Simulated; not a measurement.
# doublet PH+ at 6 levels

Aim: a comparison of 6 runs (UHF/3-21G, U-r2SCAN/3-21G, UCAM-B3LYP/cc-pVDZ, UHSE06/cc-pVDZ, UPBE0/cc-pVDZ, UCCSDT(Q)/cc-pVDZ) of doublet PH+. 

The calculation is run with an electronic-structure code.

52 further runs of the same task are left out: 52 set aside as unsound or not needed.

**What is known from experiment.**

The values here are for the free PH radical in the gas phase and its deuterated form PD, all taken from reference works. For the X ³Σ⁻ ground state, an equilibrium P–H bond length of 1.422 Å is tabulated [2]. Rotational analysis of the emission bands of ³¹P²H gives r₀ = 1.429 Å in the same state and 1.461 Å in the excited A ³Π state [3], so the bond lengthens by 0.032 Å on excitation. The r₀ values are effective lengths for the lowest vibrational level and include zero-point motion, which makes them longer than the equilibrium length by roughly 0.01 Å.

The rotational constants B₀, from the electronic emission spectrum, are 8.412 cm⁻¹ (X ³Σ⁻) and 8.025 cm⁻¹ (A ³Π) for ³¹P¹H, and 4.363 and 4.175 cm⁻¹ for the same two states of ³¹P²H [3]. Deuteration nearly halves B₀ because it almost doubles the reduced mass, while the drop from X to A in both isotopologues reflects the longer bond of the excited state. These constants also refer to the lowest vibrational level, and so lie slightly below the equilibrium constants.

The harmonic frequency ωₑ of the ground state is tabulated as 2380 cm⁻¹ [2], but this is an old value, and later measurements give about 2365 cm⁻¹. The electron affinity of the neutral radical is 1.03 eV [1].

Sources

[1] a printed reference work, on molecular dipole moments, polarizabilities and electron affinities
[2] a printed reference work, on ab initio calculations of small molecule properties
[3] a printed reference work, on spectroscopic constants of diatomic molecules

This is context; the session makes no direct comparison.

### 1 Starting point

The species is PH+ (2 atoms), meant as a doublet with charge +1. SMILES of the parent species: `[PH]`. The shape is that of a PBE0-D4/def2-TZVP optimisation. That shape belongs to the parent species and isn't relaxed for this state.

Bond lengths: P1–H2 1.428 Å.

### 2 The energy at UHF/3-21G (run 1)

Contents of job.yaml:

```yaml
crystal:
  periodic: [false, false, false]
  atoms:
    - {symbol: P, position_ang: [-0.000000, -0.000000, -0.014610]}
    - {symbol: H, position_ang: [0.000000, 0.000000, 1.413680]}
basis:
  gaussian:
    orbitals: 3-21G.json
total_charge: 1
magnetization:
  spin_polarized: true
  initial_magnetization: 1
hamiltonian:
  xc: hf
accuracy: high
```

The basis set 3-21G is read from a file made from the Basis Set Exchange's data (not shown).

Run with:

```bash
dft run job.yaml --threads 1 --pin off --max-ram 3480MiB --events-out events.jsonl --progress --plain --runs-dir runs
```

Output:

```text
Warning: RAYON_NUM_THREADS=1 ignored (pool sized by the plan → 1); use --threads N
Functional definition: HF
  name "HF"
  exchange = exact_x
  correlation = 0
276 factors; integrals over basis functions are off by at most 3.1e-9 eV
mean field evaluation 1: about -9229.7322 eV, gradient 3.5e0 eV
mean field evaluation 2: about -9229.7334 eV, gradient 3.5e0 eV
mean field evaluation 4: about -9229.8255 eV, gradient 2.6e-1 eV
mean field evaluation 8: about -9229.8271 eV, gradient 4.2e-7 eV
mean field evaluation 16: about -9229.3358 eV, gradient 2.5e0 eV
mean field evaluation 32: about -9229.8036 eV, gradient 1.4e0 eV
mean field -9229.82707771 eV, -339.1898889045 hartree, gradient 8.9e-9 eV, S^2 0.753068; 0 other end points of the search recorded, 0 dependent functions left out
reference -9229.82707771 eV, -339.1898889045 hartree; 8, 7 occupied and 7, 8 virtual orbitals, 276 factors
Total energy: -9229.82707771 eV, -339.1898889045 hartree
```

Wall time 0.08 s (1 thread of Arm Neoverse V2, shared host).

### 3 A single-point energy at U-r2SCAN/3-21G (run 2)

Contents of molecule.yaml:

```yaml
crystal:
  periodic: [false, false, false]
  atoms:
    - {symbol: P, position_ang: [-0.000000, -0.000000, -0.014610]}
    - {symbol: H, position_ang: [0.000000, 0.000000, 1.413680]}
basis:
  gaussian: {orbitals: 3-21G.json}
total_charge: 1
magnetization: {spin_polarized: true, initial_magnetization: 1}
hamiltonian: {xc: r2scan}
accuracy: high
```

The basis set 3-21G is read from a file made from the Basis Set Exchange's data (not shown).

Run with:

```bash
dft run molecule.yaml --threads 1 --pin off --max-ram 3480MiB --events-out events.jsonl --progress --plain --runs-dir runs
```

Output:

```text
Warning: RAYON_NUM_THREADS=1 ignored (pool sized by the plan → 1); use --threads N
Functional definition: r2SCAN
  name "r2SCAN"
  parameter k0 = 0.174
  parameter k1 = 0.065
  parameter a1 = 4.9479
  exchange = r2scan_x(k0 = k0, k1 = k1, a1 = a1)
  correlation = r2scan_c
276 factors; integrals over basis functions are off by at most 3.1e-9 eV
mean field evaluation 1: about -9243.4970 eV, gradient 4.6e0 eV
mean field evaluation 2: about -9243.6173 eV, gradient 2.0e0 eV
mean field evaluation 4: about -9243.6397 eV, gradient 1.0e-1 eV
mean field evaluation 8: about -9243.6285 eV, gradient 3.5e-3 eV
mean field evaluation 16: about -9243.6285 eV, gradient 2.3e-7 eV
mean field evaluation 32: about -9243.5940 eV, gradient 4.1e-1 eV
mean field -9243.62848826 eV, -339.6970813870 hartree, gradient 1.3e-8 eV, S^2 0.751585; 2 other end points of the search recorded, 0 dependent functions left out
reference -9243.62848914 eV, -339.6970814195 hartree; 8, 7 occupied and 7, 8 virtual orbitals, 276 factors
Total energy: -9243.62848914 eV, -339.6970814195 hartree
```

It took 2.2 s on 1 thread of Arm Neoverse V2, shared host; peak memory 0.13 GiB.

Runs 3 to 5 aren't shown in full; the table further down has their settings and results.

### 4 A single-point energy at UCCSDT(Q)/cc-pVDZ (run 6)

Contents of in.yaml:

```yaml
basis:
  gaussian:
    orbitals: cc-pVDZ
crystal:
  periodic: [false, false, false]
  atoms:
    - {symbol: P, position_ang: [-0.000000, -0.000000, -0.014610]}
    - {symbol: H, position_ang: [0.000000, 0.000000, 1.413680]}
total_charge: 1
magnetization:
  spin_polarized: true
  initial_magnetization: 1
correlation:
  method: ccsdt_q
  frozen_orbitals: {H: 0, P: 5}
accuracy: high
scf:
  omitted_lower_state_checks: [cluster_reference, increment]
```

Run with:

```bash
dft run in.yaml --threads 1 --pin off --max-ram 3480MiB --events-out events.jsonl --progress --plain --runs-dir runs
```

Output (excerpt; [...] marks lines left out):

```text
Warning: RAYON_NUM_THREADS=1 ignored (pool sized by the plan → 1); use --threads N
[... 2 set-up lines as earlier in the session ...]
[...]
411 factors; integrals over basis functions are off by at most 3.6e-9 eV
[...]
mean field -9277.19927038 eV, -340.9307848750 hartree, gradient 5.3e-8 eV, S^2 0.762588; 4 other end points of the search recorded, 0 dependent functions left out
5 core orbitals not correlated: weight in the atoms' cores, before any rotation towards them, 1.000 or more for the frozen orbitals, at most 0.000 for the correlated occupied ones
reference -9277.19927038 eV, -340.9307848750 hartree; 3, 2 occupied and 15, 16 virtual orbitals, 411 factors
second order -1.92993810 eV of doubles, -0.00000000 eV of singles
cycle   1  -2.39427220 eV  change   -4.6e-1 eV  update   5.9e-2
[...]
cycle  21  -2.69061749 eV  change  -1.0e-10 eV  update  4.5e-10
perturbative correction -0.00137309 eV, -0.0000504602 hartree
Total energy: -9279.89126096 eV, -341.0297137041 hartree
Checks for a lower state left out: cluster_reference, increment
```

Wall time 1.3 s (1 thread of Arm Neoverse V2, shared host).

### 5 Overview of the runs

| run | level | frozen core orbitals | energy (Eh) | ⟨S²⟩ | wall time |
| --- | --- | --- | --- | --- | --- |
| 1 | UHF/3-21G | – | -339.189889 | 0.753 | 0.08 s |
| 2 | U-r2SCAN/3-21G | – | -339.697081 | 0.752 | 2.2 s |
| 3 | UCAM-B3LYP/cc-pVDZ | – | -341.509130 | 0.754 | 1.1 s |
| 4 | UHSE06/cc-pVDZ | – | -341.362573 | 0.755 | 1.1 s |
| 5 | UPBE0/cc-pVDZ | – | -341.369487 | 0.755 | 0.86 s |
| 6 | UCCSDT(Q)/cc-pVDZ | 5 | -341.029714 | 0.763 | 1.3 s |

### 6 Results

```
                                          quantity          value
                               run 6: total energy  -341.02971 Eh
run 6: correlation energy (5 core orbitals frozen)      -98.9 mEh
          run 6: ⟨S²⟩ of the reference determinant          0.763
                              run 6: T1 diagnostic          0.014
```

What this shows: Totals of different functionals can't be ranked against each other. All runs together took 6.6 s, the longest 2.2 s.
